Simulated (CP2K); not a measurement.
**PBE/6-31G(d) (spherical functions) run of C2F4 (tetrafluoroethylene)**

Aim: the vertical singlet–triplet gap of C2F4 (tetrafluoroethylene) at PBE/6-31G* (spherical functions), from 2 runs. 

The calculation is run with CP2K 2026.2.

**Experimental background.**

Tetrafluoroethylene, C₂F₄: measured energies and geometry of the free molecule

These values for gaseous C₂F₄ come from reference works. Dissociative photoionization gives 0 K onsets of 13.717 ± 0.007 eV for CF₃⁺ + CF, 13.740 ± 0.01 eV for CF⁺ + CF₃ and 14.16 ± 0.04 eV for CF₂⁺ + CF₂ [1]. The first two channels differ only in which fragment carries the charge, so their separation of 0.023 eV is the difference between the ionization energies of CF and CF₃. The 0 K onset for CF⁺ + CF₂ + F is 17.39 ± 0.06 eV [1]. It lies 3.65 eV above that for CF⁺ + CF₃, which corresponds to the energy needed to remove F from CF₃. Loss of F from excited states, giving C₂F₃⁺, sets in at 15.88 ± 0.03 eV [1]; this onset is better taken as an upper limit to the ground-state reaction energy than as that energy itself.

The first ionization potential is 10.12 eV [2], close to the well-known adiabatic value. A vertical energy calculated at the neutral geometry lies higher, because the C=C bond lengthens on ionization.

The C–F bond length from gas electron diffraction is 1.319 Å [5]. The F–C–F angle is given as 112.4° [4] and as 114° [3]; the latter is an older, rounded value, and the former is preferred.

The compiled formation enthalpies are doubtful. They are −155.5 kcal/mol at 298.15 K and −154.68 kcal/mol at 0 K [7], and −650.6 kJ/mol [6], which is the 298.15 K value in other units and not independent support. All are old and not negative enough: the usual room-temperature value is now about −675 kJ/mol.

Sources

[1] a printed reference work, on dissociative photoionization thermochemistry of fluorinated ethenes
[2] a printed reference work, on ionization potentials of molecular species
[3] a printed reference work, on bond angles and electron pair repulsion in molecules
[4] a printed reference work, on molecular geometry and bond angles from electron pair domains
[5] a printed reference work, on gas-phase molecular structures of organic and organometallic molecules
[6] a printed reference work, on thermochemistry of gases and solids in plasma processing
[7] a printed reference work, on thermochemical properties of small carbon compounds

The runs below aren't set against these values.

**1. The molecule**

C2F4: 6 atoms, total charge 0, spin state singlet. SMILES: `FC(F)=C(F)F`. The coordinates come from a PBE0-D4/def2-TZVP relaxation.

Bond lengths: F1–C2 1.310 Å, C2–F3 1.310 Å, C2–C4 1.320 Å, C4–F5 1.310 Å, C4–F6 1.310 Å. Angles: F1–C2–F3 113.3°, F1–C2–C4 123.4°, F3–C2–C4 123.4°, C2–C4–F5 123.4°, C2–C4–F6 123.4°, F5–C4–F6 113.3°.

**2. A single-point energy at PBE/6-31G(d) (spherical functions)**

Input file gas.inp:

```
&GLOBAL
   PROJECT_NAME gas
   RUN_TYPE ENERGY
   PRINT_LEVEL MEDIUM
&END GLOBAL
&FORCE_EVAL
   METHOD QS
   &DFT
      BASIS_SET_FILE_NAME ./6_31gs.basis
      POTENTIAL_FILE_NAME POTENTIAL
      ! Quickstep
      &QS
         METHOD GAPW
         EPS_DEFAULT 1.0E-10
      &END QS
      ! plane-wave cutoff in Ry
      &MGRID
         CUTOFF 280
         REL_CUTOFF 50
         NGRIDS 4
      &END MGRID
      ! isolated system
      &POISSON
         PERIODIC NONE
         POISSON_SOLVER MULTIPOLE
      &END POISSON
      ! SCF settings
      &SCF
         SCF_GUESS ATOMIC
         EPS_SCF 1.0E-07
         MAX_SCF 80
         ADDED_MOS 3
         &DIAGONALIZATION
            ALGORITHM STANDARD
         &END DIAGONALIZATION
         &MIXING
            METHOD DIRECT_P_MIXING
            ALPHA 0.4
         &END MIXING
      &END SCF
      ! exchange and correlation
      &XC
         &XC_FUNCTIONAL
            &GGA_X_PBE
            &END GGA_X_PBE
            &GGA_C_PBE
            &END GGA_C_PBE
         &END XC_FUNCTIONAL
      &END XC
      &PRINT
         &MOMENTS
            PERIODIC F
            REFERENCE COM
            MAX_MOMENT 1
         &END MOMENTS
         &MO ON
            ENERGIES T
            OCCUPATION_NUMBERS T
            NDIGITS 6
            &EACH
               QS_SCF 0
            &END EACH
            ADD_LAST NUMERIC
         &END MO
         &LOWDIN ON
         &END LOWDIN
         &HIRSHFELD OFF
         &END HIRSHFELD
      &END PRINT
   &END DFT
   &SUBSYS
      &CELL
         ABC 9.3 10 8.7
         PERIODIC NONE
      &END CELL
      &COORD
         F      1.169200    -1.134500    -0.708000
         C      0.202500    -0.640200     0.025700
         F     -0.337500    -1.520600     0.832300
         C     -0.188400     0.618800    -0.041100
         F      0.351500     1.499300    -0.847600
         F     -1.155200     1.113100     0.692600
      &END COORD
      &TOPOLOGY
         &CENTER_COORDINATES
         &END CENTER_COORDINATES
      &END TOPOLOGY
      &KIND F
         BASIS_SET 6-31Gs
         POTENTIAL ALL
         LEBEDEV_GRID 194
         RADIAL_GRID 100
      &END KIND
      &KIND C
         BASIS_SET 6-31Gs
         POTENTIAL ALL
         LEBEDEV_GRID 194
         RADIAL_GRID 100
      &END KIND
   &END SUBSYS
&END FORCE_EVAL
```

Run with:

```console
$ OMP_NUM_THREADS=1 cp2k.psmp -i gas.inp > gas.out 2>&1
```

Log:

```text
CP2K| version string:                                       CP2K version 2026.2
[...]
 GLOBAL| Method name                                                        CP2K
[...]
 GLOBAL| Run type                                                         ENERGY
[...]
 DFT| Spin restricted Kohn-Sham (RKS) calculation                            RKS
 DFT| Multiplicity                                                             1
[...]
 DFT| Charge                                                                   0
[...]
 FUNCTIONAL| GGA_X_PBE:
[...]
 FUNCTIONAL| GGA_C_PBE:
[...]
 QS| Method:                                                                GAPW
[...]
 QS| Density cutoff [a.u.]:                                                140.0
[...]
 QS| Relative density cutoff [a.u.]:                                        25.0
[...]
                             - Atoms:                                          6
[...]
                             - Spherical basis functions:                     84
[...]
 Number of electrons:                                                         48
[...]
     1 P_Mix/Diag. 0.40E+00    0.6     0.50207106      -476.1729193405 -4.76E+02
[...]
    14 DIIS/Diag.  0.67E-07    0.6     0.00000004      -475.0402188133 -1.48E-12
  *** SCF run converged in    14 steps ***
[...]
  Overlap energy of the core charge distribution:               0.00000632377293
  Self energy of the core charge distribution:               -476.47905197729517
  Core Hamiltonian energy:                                    -33.23484728252288
  Hartree energy:                                              64.76157713711403
  Exchange-correlation energy:                                -17.90091804666014
[...]
                     Mulliken Population Analysis
 #  Atom  Element  Kind  Atomic population                           Net charge
       1     F        1          9.220725                             -0.220725
       2     C        2          5.558441                              0.441559
       3     F        1          9.220814                             -0.220814
       4     C        2          5.558455                              0.441545
       5     F        1          9.220785                             -0.220785
       6     F        1          9.220781                             -0.220781
 # Total charge                             48.000000                 -0.000000
[...]
  Dipole moment [Debye]
    X=  0.4050819E-03 Y= -0.1872172E-03 Z= -0.3045795E-03  Total=      0.0005403
 ENERGY| Total FORCE_EVAL ( QS ) energy [hartree]           -475.040218813265881
[...]
```

It took 9.3 s on 1 thread of Arm Neoverse V2, shared host; peak memory 0.49 GiB.

**3. The triplet at the same level**

Input file mol.inp:

```
&GLOBAL
  PROJECT_NAME mol
  RUN_TYPE ENERGY
  PRINT_LEVEL MEDIUM
&END GLOBAL

&FORCE_EVAL
  METHOD Quickstep
  &DFT
    BASIS_SET_FILE_NAME ./6_31gs.basis
    POTENTIAL_FILE_NAME POTENTIAL
    CHARGE 0
    MULTIPLICITY 3
    SPIN_POLARIZED T
    &QS
      METHOD GAPW
      EPS_DEFAULT 1.0E-10
    &END QS
    &MGRID
      CUTOFF 280
      REL_CUTOFF 50
      NGRIDS 4
    &END MGRID
    &POISSON
      PERIODIC NONE
      POISSON_SOLVER MULTIPOLE
    &END POISSON
    &SCF
      SCF_GUESS ATOMIC
      EPS_SCF 1.0E-06
      MAX_SCF 40
      &OT ON
        MINIMIZER DIIS
        PRECONDITIONER FULL_ALL
      &END OT
      &OUTER_SCF
        EPS_SCF 1.0E-06
        MAX_SCF 8
      &END OUTER_SCF
    &END SCF
    &XC
      &XC_FUNCTIONAL
        &GGA_X_PBE
        &END GGA_X_PBE
        &GGA_C_PBE
        &END GGA_C_PBE
      &END XC_FUNCTIONAL
    &END XC
    &PRINT
      &MOMENTS
        PERIODIC F
        REFERENCE COM
        MAX_MOMENT 1
      &END MOMENTS
      &MO_CUBES
        NLUMO 3
        NHOMO -1
        WRITE_CUBE F
      &END MO_CUBES
      &LOWDIN ON
      &END LOWDIN
      &HIRSHFELD OFF
      &END HIRSHFELD
    &END PRINT
  &END DFT
  &SUBSYS
    &CELL
      ABC [angstrom] 9.3 10 8.7
      PERIODIC NONE
    &END CELL
    &COORD
      UNIT bohr
      F      2.2094678    -2.1438943    -1.3379261
      C      0.3826695    -1.2098027     0.0485660
      F     -0.6377826    -2.8735175     1.5728191
      C     -0.3560244     1.1693625    -0.0776677
      F      0.6642387     2.8332664    -1.6017319
      F     -2.1830116     2.1034541     1.3088243
    &END COORD
    &TOPOLOGY
      &CENTER_COORDINATES
      &END CENTER_COORDINATES
    &END TOPOLOGY
    &KIND F
      BASIS_SET 6-31Gs
      POTENTIAL ALL
      LEBEDEV_GRID 194
      RADIAL_GRID 100
    &END KIND
    &KIND C
      BASIS_SET 6-31Gs
      POTENTIAL ALL
      LEBEDEV_GRID 194
      RADIAL_GRID 100
    &END KIND
  &END SUBSYS
&END FORCE_EVAL
```

Run with:

```console
$ OMP_NUM_THREADS=1 cp2k.psmp mol.inp > mol.out
```

Log:

```text
CP2K| version string:                                       CP2K version 2026.2
[...]
 GLOBAL| Method name                                                        CP2K
[...]
 GLOBAL| Run type                                                         ENERGY
[...]
 DFT| Spin unrestricted (spin-polarized) Kohn-Sham calculation               UKS
 DFT| Multiplicity                                                             3
[...]
 DFT| Charge                                                                   0
[...]
 FUNCTIONAL| GGA_X_PBE:
[...]
 FUNCTIONAL| GGA_C_PBE:
[...]
 QS| Method:                                                                GAPW
[...]
 QS| Density cutoff [a.u.]:                                                140.0
[...]
 QS| Relative density cutoff [a.u.]:                                        25.0
[...]
                             - Atoms:                                          6
[...]
                             - Spherical basis functions:                     84
[...]
 Number of electrons:                                                         25
[...]
     1 OT DIIS     0.15E+00    1.1     0.18412265      -453.2686715644 -4.53E+02
[...]
    12 OT DIIS     0.15E+00    1.1     0.00000099      -474.8630985639 -5.67E-09
  *** SCF run converged in    12 steps ***
[...]
  Overlap energy of the core charge distribution:               0.00000632377396
  Self energy of the core charge distribution:               -476.47905197729517
  Core Hamiltonian energy:                                    -32.88765878869054
  Hartree energy:                                              64.59983866546663
  Exchange-correlation energy:                                -17.94763229617253
[...]
                     Mulliken Population Analysis
 #  Atom  Element  Kind  Atomic population (alpha,beta) Net charge  Spin moment
       1     F        1         4.649439     4.558705    -0.208145     0.090734
       2     C        2         3.201089     2.382522     0.416389     0.818568
       3     F        1         4.649461     4.558760    -0.208222     0.090701
       4     C        2         3.201096     2.382537     0.416368     0.818559
       5     F        1         4.649452     4.558740    -0.208192     0.090712
       6     F        1         4.649463     4.558736    -0.208199     0.090727
 # Total charge and spin       25.000000    23.000000    -0.000000     2.000000
[...]
  Dipole moment [Debye]
    X=  0.3732105E-03 Y= -0.1744123E-03 Z= -0.3028874E-03  Total=      0.0005113
[...]
 HOMO - LUMO gap [eV] :    5.336940
 ENERGY| Total FORCE_EVAL ( QS ) energy [hartree]           -474.863098563936319
[...]
```

Wall time 61 s (1 thread of Arm Neoverse V2, shared host); peak memory 0.59 GiB.

**4. What came out**

Level: PBE/6-31G* (spherical functions).

```
                                        quantity          value
                           singlet: total energy  -475.04022 Eh
                          singlet: dipole moment         0.00 D
                            singlet: HOMO energy       -5.43 eV
                            singlet: LUMO energy        0.38 eV
                          singlet: HOMO–LUMO gap        5.82 eV
                           triplet: total energy  -474.86310 Eh
                          triplet: dipole moment         0.00 D
     triplet: HOMO energy (highest over α and β)       -0.51 eV
                                   triplet: ⟨S²⟩          2.004
vertical energy of the triplet above the singlet       4.820 eV
```

At this shape the triplet lies 4.82 eV (465 kJ/mol) above the singlet.
